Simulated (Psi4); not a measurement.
# doublet [PF5]+ at 3 levels

Aim: a comparison of 3 runs (UHSE06/cc-pVDZ, UTPSSh/cc-pVDZ, UB3LYP/6-31G*) of doublet [PF5]+. 

The results are computed with Psi4 1.11.

4 further runs of the same task are left out: 4 that didn't finish. Runs told in other sessions of the task aren't counted.

**What is known from experiment.**

Phosphorus pentafluoride is a trigonal bipyramidal molecule with two axial and three equatorial fluorine atoms; the values below are compiled ones for the gas. Gas electron diffraction gives P–F distances of $1.577\ \text{Å}$ for the axial bonds and $1.534\ \text{Å}$ for the equatorial bonds [6], a difference of $0.043\ \text{Å}$.

The vibrational fundamentals include $\nu_1 = 816\ \text{cm}^{-1}$ and $\nu_3 = 947\ \text{cm}^{-1}$ [1]. The average dipole polarizability in the ground state is $6.10 \times 10^{-24}\ \text{cm}^3$ [5]. Against a static calculation, vibrational averaging lengthens the diffraction distances slightly, anharmonicity lowers the stretching fundamentals by roughly 1%, and any vibrational part of the polarizability adds to the electronic part.

The $^{19}\text{F}$ NMR shift is $-72\ \text{ppm}$ relative to $\text{CFCl}_3$ [7]. Axial and equatorial fluorines exchange rapidly on the NMR timescale, so this shift is an average over both kinds of site.

For the standard enthalpy of formation of the gas from the elements, reference works give $-1594.4\ \text{kJ/mol}$ [4], $-1593\ \text{kJ/mol}$ [3] and an older value of $-1576.95\ \text{kJ/mol}$ [2]. The last is less negative than the first by $17.45\ \text{kJ/mol}$, which is close to the enthalpy difference between white and red phosphorus. The two figures may therefore refer to different forms of the element, and a calculated enthalpy should be compared with them only after the reference form has been matched.

Sources

[1] a printed reference work, on rotational constants, vibrational frequencies and rotation barriers of molecules
[2] a printed reference work, on standard thermochemical data of inorganic and organic substances
[3] a printed reference work, on group V pentafluorides as organic fluorinating agents
[4] a printed reference work, on standard thermochemical data of inorganic substances
[5] a printed reference work, on average electric dipole polarizabilities of molecules
[6] a printed reference work, on gas-phase molecular structures of inorganic molecules
[7] a printed reference work, on NMR chemical shifts and coupling constants of heteronuclei

This is context; the session makes no direct comparison.

**1. The system as given**

The species is [PF5]+ (6 atoms), meant as a doublet with charge +1. SMILES of the parent species: `FP(F)(F)(F)F`. The coordinates come from a PBE0-D4/def2-TZVP relaxation. That shape belongs to the parent species and isn't relaxed for this state.

Bond lengths: F1–P2 1.542 Å, P2–F3 1.542 Å, P2–F4 1.579 Å, P2–F5 1.542 Å, P2–F6 1.579 Å. Angles: F1–P2–F3 120.0°, F1–P2–F4 90.0°, F1–P2–F5 120.0°, F1–P2–F6 90.0°, F3–P2–F4 90.0°, F3–P2–F5 120.0°, F3–P2–F6 90.0°, F4–P2–F5 90.0°, F4–P2–F6 180.0°, F5–P2–F6 90.0°.

**2. Energy and gradient at UHSE06/cc-pVDZ (run 1)**

f5p.json

```json
{
 "schema_name": "qcschema_input",
 "schema_version": 1,
 "molecule": {
  "schema_name": "qcschema_molecule",
  "schema_version": 2,
  "symbols": ["F", "P", "F", "F", "F", "F"],
  "geometry": [-0.05618156, -2.24612847, 1.85523862, 0.0, 0.0, 0.0, -2.48289226, 1.0039359, -1.14785744, 0.29045091, -1.89550869, -2.28607728, 2.53905492, 1.24221147, -0.70740008, -0.29043201, 1.89550869, 2.28607728],
  "molecular_charge": 1,
  "molecular_multiplicity": 2,
  "fix_symmetry": "c1"
 },
 "driver": "gradient",
 "model": {
  "method": "hse06",
  "basis": "cc-pVDZ"
 },
 "keywords": {
  "reference": "uks",
  "puream": true,
  "e_convergence": 1e-09,
  "d_convergence": 1e-08,
  "scf_type": "pk",
  "dft_radial_points": 99,
  "dft_spherical_points": 590,
  "maxiter": 100
 }
}
```

Launch:

```
$ psi4 --qcschema f5p.json -n 1 --memory 2200MB
```

stdout:

```text
[...]
  Running in c1 symmetry.
[...]
  Nuclear repulsion =  407.732982572177264
[...]
  Multiplicity = 2
[...]
  Nalpha       = 30
  Nbeta        = 29
[...]
    Number of basis functions: 88
[...]
   @UKS iter   1:  -839.51914055360919    7.00337e-01   5.63662e-03 ADIIS/DIIS
[...]
   @UKS iter  23:  -839.61274343796151   -1.13687e-13   5.48578e-09 DIIS
[...]
   @S^2 Observed:                7.543628983E-01
[...]
  @UKS Final Energy:  -839.61274343796151
   => Energetics <=
    Nuclear Repulsion Energy =            407.7329825721772636
    One-Electron Energy =               -1960.6968120201840975
    Two-Electron Energy =                 770.8982297836403177
    DFT Exchange-Correlation Energy =     -57.5471437735949394
    Empirical Dispersion Energy =           0.0000000000000000
    VV10 Nonlocal Energy =                  0.0000000000000000
    Total Energy =                       -839.6127434379615124
  UHF NO Occupations:
  HONO-2 :   28  A 1.9994108
  HONO-1 :   29  A 1.9988653
[...]
 Multipole Moments:
 ------------------------------------------------------------------------------------
     Multipole            Electronic (a.u.)      Nuclear  (a.u.)        Total (a.u.)
 ------------------------------------------------------------------------------------
 L = 1.  Multiply by 2.5417464519 to convert [e a0] to [Debye]
 Dipole X            :          0.1855312           -0.0000000            0.1855312
 Dipole Y            :          0.0907465           -0.0000009            0.0907455
 Dipole Z            :         -0.0516734            0.0000009           -0.0516725
 Magnitude           :                                                    0.2129005
[...]
  -Total Gradient:
     Atom            X                  Y                   Z
    ------   -----------------  -----------------  -----------------
       1        0.004025671106     0.017437529088    -0.013947335316
       2        0.025751395400     0.012593160786    -0.007169683968
       3        0.021002258043    -0.005187982417     0.006970415309
       4       -0.016712046055     0.025693527936     0.041311288296
       5       -0.027014213574    -0.013217064231     0.007527141429
       6       -0.007056464063    -0.037322175853    -0.034689773179
[...]
```

The result, in JSON:

```text
{
 "driver": "gradient",
 "model": {
  "method": "hse06",
  "basis": "cc-pVDZ"
 },
 "success": true,
 "return_result": [0.0040256711059142095, 0.017437529088496828, -0.013947335316371823, 0.0257513953998271, 0.012593160786280685, -0.007169683968189408, 0.021002258042620625, -0.005187982416559031, 0.006970415308518191, -0.016712046055345122, 0.025693527936419602, 0.04131128829637523, -0.02701421357383954, -0.013217064230614445, 0.00752714142859362, -0.007056464062669517, -0.03732217585266878, -0.034689773178628286],
 "properties": {
  "calcinfo_nbasis": 88,
  "calcinfo_nmo": 88,
  "calcinfo_nalpha": 30,
  "calcinfo_nbeta": 29,
  "calcinfo_natom": 6,
  "nuclear_repulsion_energy": 407.73298257217726,
  "return_energy": -839.6127434379615,
  "return_gradient": [0.0040256711059142095, 0.017437529088496828, -0.013947335316371823, 0.0257513953998271, 0.012593160786280685, -0.007169683968189408, 0.021002258042620625, -0.005187982416559031, 0.006970415308518191, -0.016712046055345122, 0.025693527936419602, 0.04131128829637523, -0.02701421357383954, -0.013217064230614445, 0.00752714142859362, -0.007056464062669517, -0.03732217585266878, -0.034689773178628286],
  "scf_one_electron_energy": -1960.696812020184,
  "scf_two_electron_energy": 770.8982297836403,
  "scf_xc_energy": -57.54714377359494,
  "scf_dipole_moment": [0.18553124862163062, 0.09074553565229826, -0.05167248277745301],
  "scf_total_energy": -839.6127434379615,
  "scf_total_gradient": [0.0040256711059142095, 0.017437529088496828, -0.013947335316371823, 0.0257513953998271, 0.012593160786280685, -0.007169683968189408, 0.021002258042620625, -0.005187982416559031, 0.006970415308518191, -0.016712046055345122, 0.025693527936419602, 0.04131128829637523, -0.02701421357383954, -0.013217064230614445, 0.00752714142859362, -0.007056464062669517, -0.03732217585266878, -0.034689773178628286],
  "scf_iterations": 23
 }
}
```

Wall time 2.4 min (1 thread of Intel Xeon Platinum 8259CL at 2.50GHz (Skylake/Cascade Lake), shared host); peak memory 1.2 GiB.

**3. A single-point energy at UTPSSh/cc-pVDZ (run 2)**

calc.dat

```
memory 2200 MB

molecule {
  1 2
  F     -0.029730    -1.188600     0.981750
  P      0.000000     0.000000     0.000000
  F     -1.313890     0.531260    -0.607420
  F      0.153700    -1.003060    -1.209740
  F      1.343610     0.657350    -0.374340
  F     -0.153690     1.003060     1.209740
  units angstrom
  symmetry c1
  no_reorient
  no_com
}

set globals {
  basis cc-pVDZ
  reference uks
  puream true
  e_convergence 1e-09
  d_convergence 1e-08
  scf_type pk
  dft_radial_points 99
  dft_spherical_points 590
  maxiter 100
}

e_tot, wfn = energy("tpssh", return_wfn=True)
oeprop(wfn, "WIBERG_LOWDIN_INDICES", "DIPOLE", "MULLIKEN_CHARGES", title="TPSSH")
```

Launch:

```
$ psi4 calc.dat calc.out -n 1
```

calc.out:

```text
[...]
  Running in c1 symmetry.
[...]
  Nuclear repulsion =  407.732982452715021
[...]
  Multiplicity = 2
[...]
  Nalpha       = 30
  Nbeta        = 29
[...]
    Number of basis functions: 88
[...]
   @UKS iter   1:  -840.07227704459331    6.97297e-01   5.77956e-03 ADIIS/DIIS
[...]
   @UKS iter  26:  -840.16734820146735    4.66116e-12   4.55318e-09 DIIS
[...]
   @S^2 Observed:                7.530962643E-01
[...]
  @UKS Final Energy:  -840.16734820146735
   => Energetics <=
    Nuclear Repulsion Energy =            407.7329824527150208
    One-Electron Energy =               -1960.9214610618907955
    Two-Electron Energy =                 781.1166885813659064
    DFT Exchange-Correlation Energy =     -68.0955581736575510
    Empirical Dispersion Energy =           0.0000000000000000
    VV10 Nonlocal Energy =                  0.0000000000000000
    Total Energy =                       -840.1673482014673482
  UHF NO Occupations:
  HONO-2 :   28  A 1.9996351
  HONO-1 :   29  A 1.9992728
[...]
 Multipole Moments:
 ------------------------------------------------------------------------------------
     Multipole            Electronic (a.u.)      Nuclear  (a.u.)        Total (a.u.)
 ------------------------------------------------------------------------------------
 L = 1.  Multiply by 2.5417464519 to convert [e a0] to [Debye]
 Dipole X            :          0.2835570           -0.0000000            0.2835570
 Dipole Y            :         -0.1148267            0.0001701           -0.1146567
 Dipole Z            :          0.1312593           -0.0001701            0.1310892
 Magnitude           :                                                    0.3327688
[...]
  Mulliken Charges: (a.u.)
   Center  Symbol    Alpha    Beta     Spin     Total
       1     F     4.60868  4.39689  0.21179 -0.00557
       2     P     6.92013  6.97727 -0.05714  1.10260
       3     F     4.54919  4.55358 -0.00438 -0.10277
       4     F     4.65665  4.33769  0.31897  0.00566
       5     F     4.60869  4.39689  0.21180 -0.00558
       6     F     4.65665  4.33769  0.31897  0.00566
   Total alpha = 30.00000, Total beta = 29.00000, Total charge =  1.00000
  Wiberg Bond Indices using Orthogonal Lowdin Orbitals:
[...]
```

It took 2.2 min on 1 thread of Intel Xeon Platinum 8259CL at 2.50GHz (Skylake/Cascade Lake), shared host; peak memory 1.3 GiB.

**4. Energy and forces at UB3LYP/6-31G(d) (Cartesian functions) (run 3)**

input.json

```json
{
  "schema_name": "qcschema_input",
  "schema_version": 1,
  "molecule": {
    "schema_name": "qcschema_molecule",
    "schema_version": 2,
    "symbols": ["F", "P", "F", "F", "F", "F"],
    "geometry": [-0.05618156, -2.24612847, 1.85523862, 0.0, 0.0, 0.0, -2.48289226, 1.0039359, -1.14785744, 0.29045091, -1.89550869, -2.28607728, 2.53905492, 1.24221147, -0.70740008, -0.29043201, 1.89550869, 2.28607728],
    "molecular_charge": 1,
    "molecular_multiplicity": 2,
    "fix_symmetry": "c1",
    "fix_com": true,
    "fix_orientation": true
  },
  "driver": "gradient",
  "model": {
    "method": "b3lyp",
    "basis": "6-31G*"
  },
  "keywords": {
    "reference": "uks",
    "puream": false,
    "e_convergence": 1e-09,
    "d_convergence": 1e-08,
    "scf_type": "pk",
    "dft_radial_points": 99,
    "dft_spherical_points": 590,
    "maxiter": 100,
    "scf_properties": ["WIBERG_LOWDIN_INDICES", "LOWDIN_CHARGES", "QUADRUPOLE"]
  }
}
```

Launch:

```
$ psi4 --qcschema input.json -n 1 --memory 2200MB
```

stdout:

```text
[...]
  Running in c1 symmetry.
[...]
  Nuclear repulsion =  407.732982572177264
[...]
  Multiplicity = 2
[...]
  Nalpha       = 30
  Nbeta        = 29
[...]
    Number of basis functions: 94
[...]
   @UKS iter   1:  -840.05495497017569    5.97019e-01   5.41446e-03 ADIIS/DIIS
[...]
   @UKS iter  23:  -840.14845624193390   -7.95808e-13   5.42152e-10 DIIS
[...]
   @S^2 Observed:                7.535503769E-01
[...]
  @UKS Final Energy:  -840.14845624193390
   => Energetics <=
    Nuclear Repulsion Energy =            407.7329825721772636
    One-Electron Energy =               -1961.1469673387068724
    Two-Electron Energy =                 774.0554884112149239
    DFT Exchange-Correlation Energy =     -60.7899598866192150
    Empirical Dispersion Energy =           0.0000000000000000
    VV10 Nonlocal Energy =                  0.0000000000000000
    Total Energy =                       -840.1484562419338999
  UHF NO Occupations:
  HONO-2 :   28  A 1.9995669
  HONO-1 :   29  A 1.9990731
[...]
 Multipole Moments:
 ------------------------------------------------------------------------------------
     Multipole            Electronic (a.u.)      Nuclear  (a.u.)        Total (a.u.)
 ------------------------------------------------------------------------------------
 L = 1.  Multiply by 2.5417464519 to convert [e a0] to [Debye]
 Dipole X            :          0.1645694           -0.0000000            0.1645694
 Dipole Y            :          0.0803213            0.0001701            0.0804914
 Dipole Z            :         -0.0456632           -0.0001701           -0.0458333
 Magnitude           :                                                    0.1888455
 L = 2.  Multiply by 1.3450342976 to convert [e a0^2] to [Debye ang]
 Quadrupole XX       :       -137.9379555          115.0508044          -22.8871511
 Quadrupole XY       :          3.0953404           -2.8214924            0.2738480
[...]
  -Total Gradient:
     Atom            X                  Y                   Z
    ------   -----------------  -----------------  -----------------
       1        0.004055830587     0.005653314222    -0.004172642844
       2        0.023404064422     0.011443974470    -0.006515053245
       3        0.008117093371     0.000304638642     0.000779175566
       4       -0.014596645811     0.015273656058     0.028324900100
       5       -0.012774719783    -0.006245430770     0.003555679271
       6       -0.008206665105    -0.026429772549    -0.021972511463
[...]
```

The result, in JSON:

```text
{
 "driver": "gradient",
 "model": {
  "method": "b3lyp",
  "basis": "6-31G*"
 },
 "success": true,
 "return_result": [0.004055830587013931, 0.00565331422167803, -0.004172642844163604, 0.023404064422155903, 0.011443974469864712, -0.006515053244884089, 0.008117093371070222, 0.0003046386423543601, 0.0007791755663116712, -0.014596645811106578, 0.015273656057894741, 0.02832490009958824, -0.012774719782924021, -0.0062454307698154715, 0.0035556792705474655, -0.008206665104803463, -0.02642977254930054, -0.021972511463114602],
 "properties": {
  "calcinfo_nbasis": 94,
  "calcinfo_nmo": 94,
  "calcinfo_nalpha": 30,
  "calcinfo_nbeta": 29,
  "calcinfo_natom": 6,
  "nuclear_repulsion_energy": 407.73298257217726,
  "return_energy": -840.1484562419339,
  "return_gradient": [0.004055830587013931, 0.00565331422167803, -0.004172642844163604, 0.023404064422155903, 0.011443974469864712, -0.006515053244884089, 0.008117093371070222, 0.0003046386423543601, 0.0007791755663116712, -0.014596645811106578, 0.015273656057894741, 0.02832490009958824, -0.012774719782924021, -0.0062454307698154715, 0.0035556792705474655, -0.008206665104803463, -0.02642977254930054, -0.021972511463114602],
  "scf_one_electron_energy": -1961.1469673387069,
  "scf_two_electron_energy": 774.0554884112149,
  "scf_xc_energy": -60.789959886619215,
  "scf_dipole_moment": [0.1645693659103984, 0.08049141855901631, -0.04583332083060121],
  "scf_total_energy": -840.1484562419339,
  "scf_total_gradient": [0.004055830587013931, 0.00565331422167803, -0.004172642844163604, 0.023404064422155903, 0.011443974469864712, -0.006515053244884089, 0.008117093371070222, 0.0003046386423543601, 0.0007791755663116712, -0.014596645811106578, 0.015273656057894741, 0.02832490009958824, -0.012774719782924021, -0.0062454307698154715, 0.0035556792705474655, -0.008206665104803463, -0.02642977254930054, -0.021972511463114602],
  "scf_iterations": 23
 }
}
```

It took 51 s on 1 thread of Intel Xeon Platinum 8259CL at 2.50GHz (Skylake/Cascade Lake), shared host; peak memory 1.1 GiB.

**5. Overview of the runs**

| run | level | task | Cartesian functions | energy (Eh) | HOMO energy (eV) | LUMO energy (eV) | ⟨S²⟩ | wall time |
| --- | --- | --- | --- | --- | --- | --- | --- | --- |
| 1 | UHSE06/cc-pVDZ | gradient | no | -839.612743 | -19.05 | -17.79 | 0.754 | 2.4 min |
| 2 | UTPSSh/cc-pVDZ | energy | no | -840.167348 | -18.14 | -17.53 | 0.753 | 2.2 min |
| 3 | UB3LYP/6-31G* (Cartesian functions) | gradient | yes | -840.148456 | -18.98 | -17.36 | 0.754 | 51 s |

**6. Outcome**

| quantity | value |
| --- | --- |
| run 3: total energy | -840.14846 Eh |
| run 3: HOMO energy (highest over α and β) | -18.98 eV |
| run 3: LUMO energy (lowest over α and β) | -17.36 eV |
| run 3: ⟨S²⟩ | 0.754 |
| run 3: largest force on an atom | 1.817 eV/Å |

What this shows: Totals of different functionals can't be ranked against each other. All runs together took 5.5 min, the longest 2.4 min.
